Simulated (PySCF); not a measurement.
# AsH3 (SMILES [AsH3]): CCSDT/STO-3G

What is the energy change on altering one bond length of AsH3 at CCSDT/STO-3G? The job is set up through a Python script.

The results are computed with PySCF 2.14.0.

10 further runs of the same task are left out: 1 that didn't finish, 9 set aside as unsound or not needed.

**Experimental background.**

The values below, all compiled in reference works, refer to gaseous AsH₃ unless AsD₃ is named. The equilibrium As–H distance from microwave and infrared spectroscopy is 1.511 Å, with an equilibrium H–As–H angle of 92.1° [7]; this geometry is the direct counterpart of an optimised structure. Other compiled distances are 152 pm [6] and 1.5192 ± 0.002 Å, the latter being the lower end of a reported range [5]. Other values for the angle are 91.8° [8] and 91.6° [9]. A rotational constant of 3.723 cm⁻¹ is also listed [15], but it is an old value and lies below the usual B₀, near 3.75 cm⁻¹. The dipole moment is given as 0.22 D [13], which agrees with the usual value, and as 0.20 D [14], which is slightly low. The ⁷⁵As quadrupole coupling constant e²Qq is −160.1 ± 0.4 MHz in AsH₃ and −165.9 ± 0.4 MHz in AsD₃ [13]. Both are old values, and later work on AsH₃ gives a magnitude larger by roughly 2 to 3 MHz, well outside the quoted uncertainty.

The fundamentals of AsH₃ are listed as ν₁ = 2116, ν₂ = 905, ν₃ = 2123 and ν₄ = 1003 cm⁻¹ [13]. A second set, from infrared and Raman spectra of the gas, has ν₁ = 2122, ν₂ = 906 and ν₄ = 1005 cm⁻¹ [12]. For ν₁ the lower value is the closer to modern work, while both values of ν₄ are a few cm⁻¹ too high. For AsD₃ the fundamentals are ν₁ = 1523, ν₂ = 660, ν₃ = 1529 and ν₄ = 714 cm⁻¹ [13]. Anharmonicity matters most for the stretches: harmonic frequencies should lie above the observed ones by roughly 90 cm⁻¹ in AsH₃ and by about half as much in AsD₃. Ultraviolet photoelectron spectroscopy gives two sets of energies for ionisation from the 2a₁ orbital, which leaves the ion in its ²A₁ state. The adiabatic values are 9.89 ± 0.01 and 10.06 ± 0.03 eV, and the vertical ones 10.51 ± 0.01 and 10.58 ± 0.02 eV [11]. The adiabatic pair thus differs by 0.17 eV, far more than the stated uncertainties. For the ²E ion state the adiabatic and vertical energies are 11.9 ± 0.1 and 12.9 ± 0.1 eV [11]. The ultraviolet absorption of the neutral molecule has a maximum at 183 nm [10]. The enthalpy of formation from the elements at 298 K is 15.88 kcal/mol [1], also given as 15.9 kcal/mol [2]; at 0 K it is 17.70 kcal/mol [3]. The standard molar entropy at 298.15 K is 222.78 J/(mol K) [4]. The dissociation energy of the H₂As–H bond is listed as 319.2 kJ/mol [10], which is best read as a bond enthalpy near room temperature. A static well depth would be higher by roughly 20 kJ/mol, mainly because zero-point energy is lost when the bond breaks.

Sources

[1] a printed reference work, on standard thermochemical properties of inorganic compounds
[2] a printed reference work, on standard thermodynamic properties of elements and inorganic compounds
[3] a printed reference work, on standard thermochemical data for arsenic and barium compounds
[4] a printed reference work, on thermodynamic functions of common elements and compounds
[5] a printed reference work, on bonding and structure of organoarsenic and organoantimony compounds
[6] a printed reference work, on bonding and hybridisation in main-group hydrides
[7] a printed reference work, on gas-phase structures of small inorganic molecules
[8] a printed reference work, on bond lengths and angles of gas-phase molecules
[9] a printed reference work, on XH stretching frequencies of simple hydrides
[10] a printed reference work, on structure and properties of AH3 type molecules
[11] a printed reference work, on ultraviolet photoelectron ionization energies of small molecules
[12] a printed reference work, on spectroscopy and analysis of organoarsenic and related compounds
[13] a printed reference work, on properties of arsenic, antimony and bismuth trihydrides
[14] a printed reference work, on dipole moments and liquid properties of inorganic substances
[15] a printed reference work, on rotational constants and geometries of four-atomic molecules

This is context; the session makes no direct comparison.

## (1) Starting point

AsH3 has 4 atoms, charge 0, and is taken as a singlet. As SMILES, `[AsH3]`. The coordinates come from a PBE0-D4/def2-TZVP relaxation.

Bond lengths: As1–H2 1.522 Å, As1–H3 1.522 Å, As1–H4 1.522 Å. Angles: H2–As1–H3 92.0°, H2–As1–H4 92.0°, H3–As1–H4 92.0°.

## (2) The energy at CCSDT/STO-3G

Contents of mol.xyz:

```xyz
4
AsH3
As    -0.215800     0.487600    -0.346000
H      0.349900     0.630300     1.059400
H     -1.068000    -0.705500     0.061100
H      0.933900    -0.412500    -0.774500
```

Contents of input.py:

```python
# [AsH3]
from pyscf import gto, scf, cc

mol = gto.Mole()
mol.atom = 'mol.xyz'
mol.verbose = 3
mol.basis = 'sto-3g'
mol.max_memory = 1860
mol.build()

calc0 = scf.RHF(mol)
calc0.conv_tol = 1e-10
calc0.kernel()
if not calc0.converged:
    calc0 = calc0.newton().run(calc0.mo_coeff, calc0.mo_occ)

mycc = cc.CCSDT(calc0, frozen=9)
mycc.kernel()
etot = mycc.e_tot
print(f'total energy: {etot:.8f} hartree')
```

Run with:

```sh
OMP_NUM_THREADS=1 python input.py
```

Standard output:

```text
converged SCF energy = -2211.00798932087
_make_eris_incore_RCCSDT

WARN: A large `blksize` is being used, which may cause large memory consumption
      for storing contraction intermediates. If memory is sufficient, consider using
      `pyscf.cc.rccsdt_highm.RCCSDT` instead.

RCCSDT converged
E(RCCSDT) = -2211.068543333313   E_corr = -0.06055401244752377
E_corr(same-spin) = -0.00010769424268997
E_corr(oppo-spin) = -0.0604463182048338
total energy: -2211.06854333 hartree
```

Run time: 0.85 s. Hardware: 1 thread of Arm Neoverse V2, shared host; peak memory 0.1 GiB.

## (3) The distorted shape, same level

Contents of input.py:

```python
from pyscf import gto, scf, cc

mol = gto.Mole()
mol.atom = [
    ('As', (-0.790676, 0.937670, -0.131740)),
    ('H', (-0.224976, 1.080370, 1.273660)),
    ('H', (-1.642876, -0.255430, 0.275360)),
    ('H', (0.933900, -0.412500, -0.774500)),
]
mol.basis = 'sto-3g'
mol.max_memory = 1860
mol.verbose = 4
mol.build()

hf = scf.RHF(mol)
hf.conv_tol = 1e-10
hf.kernel()
if not hf.converged:
    hf = hf.newton().run(hf.mo_coeff, hf.mo_occ)

mycc = cc.CCSDT(hf, frozen=9)
mycc.kernel()
e_final = mycc.e_tot
print('E = %.10f Eh' % e_final)
```

Run with:

```sh
OMP_NUM_THREADS=1 python input.py
```

Standard output:

```text
PySCF version 2.14.0

[INPUT] num. atoms = 4
[INPUT] num. electrons = 36
[INPUT] charge = 0
[INPUT] spin (= nelec alpha-beta = 2S) = 0
[INPUT] symmetry False subgroup None
[INPUT] Mole.unit = angstrom
[INPUT] Symbol           X                Y                Z      unit          X                Y                Z       unit  Magmom
[INPUT]  1 As    -0.790676000000   0.937670000000  -0.131740000000 AA   -1.494161093267   1.771939495221  -0.248952519650 Bohr   0.0
[INPUT]  2 H     -0.224976000000   1.080370000000   1.273660000000 AA   -0.425143024600   2.041603413196   2.406868575814 Bohr   0.0
[INPUT]  3 H     -1.642876000000  -0.255430000000   0.275360000000 AA   -3.104585696621  -0.482692743998   0.520354985660 Bohr   0.0
[INPUT]  4 H      0.933900000000  -0.412500000000  -0.774500000000 AA    1.764815227731  -0.779512026383  -1.463592883476 Bohr   0.0

[... 44 lines left out ...]
converged SCF energy = -2210.86107473587
[... 16 lines left out ...]
WARN: A large `blksize` is being used, which may cause large memory consumption
[... 13 lines left out ...]
Init t2, MP2 energy = -2210.926168328823  E_corr(MP2) -0.065093592955
[... 14 lines left out ...]
RCCSDT converged
[... 3 lines left out ...]
E = -2210.9721944094 Eh
```

It took 0.99 s on 1 thread of Arm Neoverse V2, shared host; peak memory 0.1 GiB.

## (4) What came out

At CCSDT/STO-3G, 9 core orbitals frozen:

| quantity | value |
| --- | --- |
| first shape: total energy | -2211.06854 Eh |
| first shape: dipole moment (Hartree–Fock density) | 0.84 D |
| first shape: HOMO energy (Hartree–Fock orbitals) | -7.91 eV |
| first shape: LUMO energy (Hartree–Fock orbitals) | 11.10 eV |
| first shape: HOMO–LUMO gap (Hartree–Fock orbitals) | 19.01 eV |
| first shape: correlation energy (9 core orbitals frozen) | -60.6 mEh |
| first shape: T1 diagnostic | 0.004 |
| distorted shape: total energy | -2210.97219 Eh |
| distorted shape: dipole moment (Hartree–Fock density) | 0.89 D |
| distorted shape: HOMO energy (Hartree–Fock orbitals) | -7.07 eV |
| distorted shape: LUMO energy (Hartree–Fock orbitals) | 4.97 eV |
| distorted shape: HOMO–LUMO gap (Hartree–Fock orbitals) | 12.03 eV |
| distorted shape: correlation energy (9 core orbitals frozen) | -111.1 mEh |
| distorted shape: T1 diagnostic | 0.011 |
| energy change with the As1–H4 bond stretched from 1.522 to 2.283 Å | 2.622 eV |

In words: With the As1–H4 bond stretched from 1.522 to 2.283 Å the energy rises by 2.62 eV (253 kJ/mol). The first shape isn't relaxed at this level, so the change isn't measured from a minimum. The minimal basis adds a large error of its own. Mulliken charges (distorted shape) of the mean-field density run from -0.11 on H4 to +0.31 on As1.
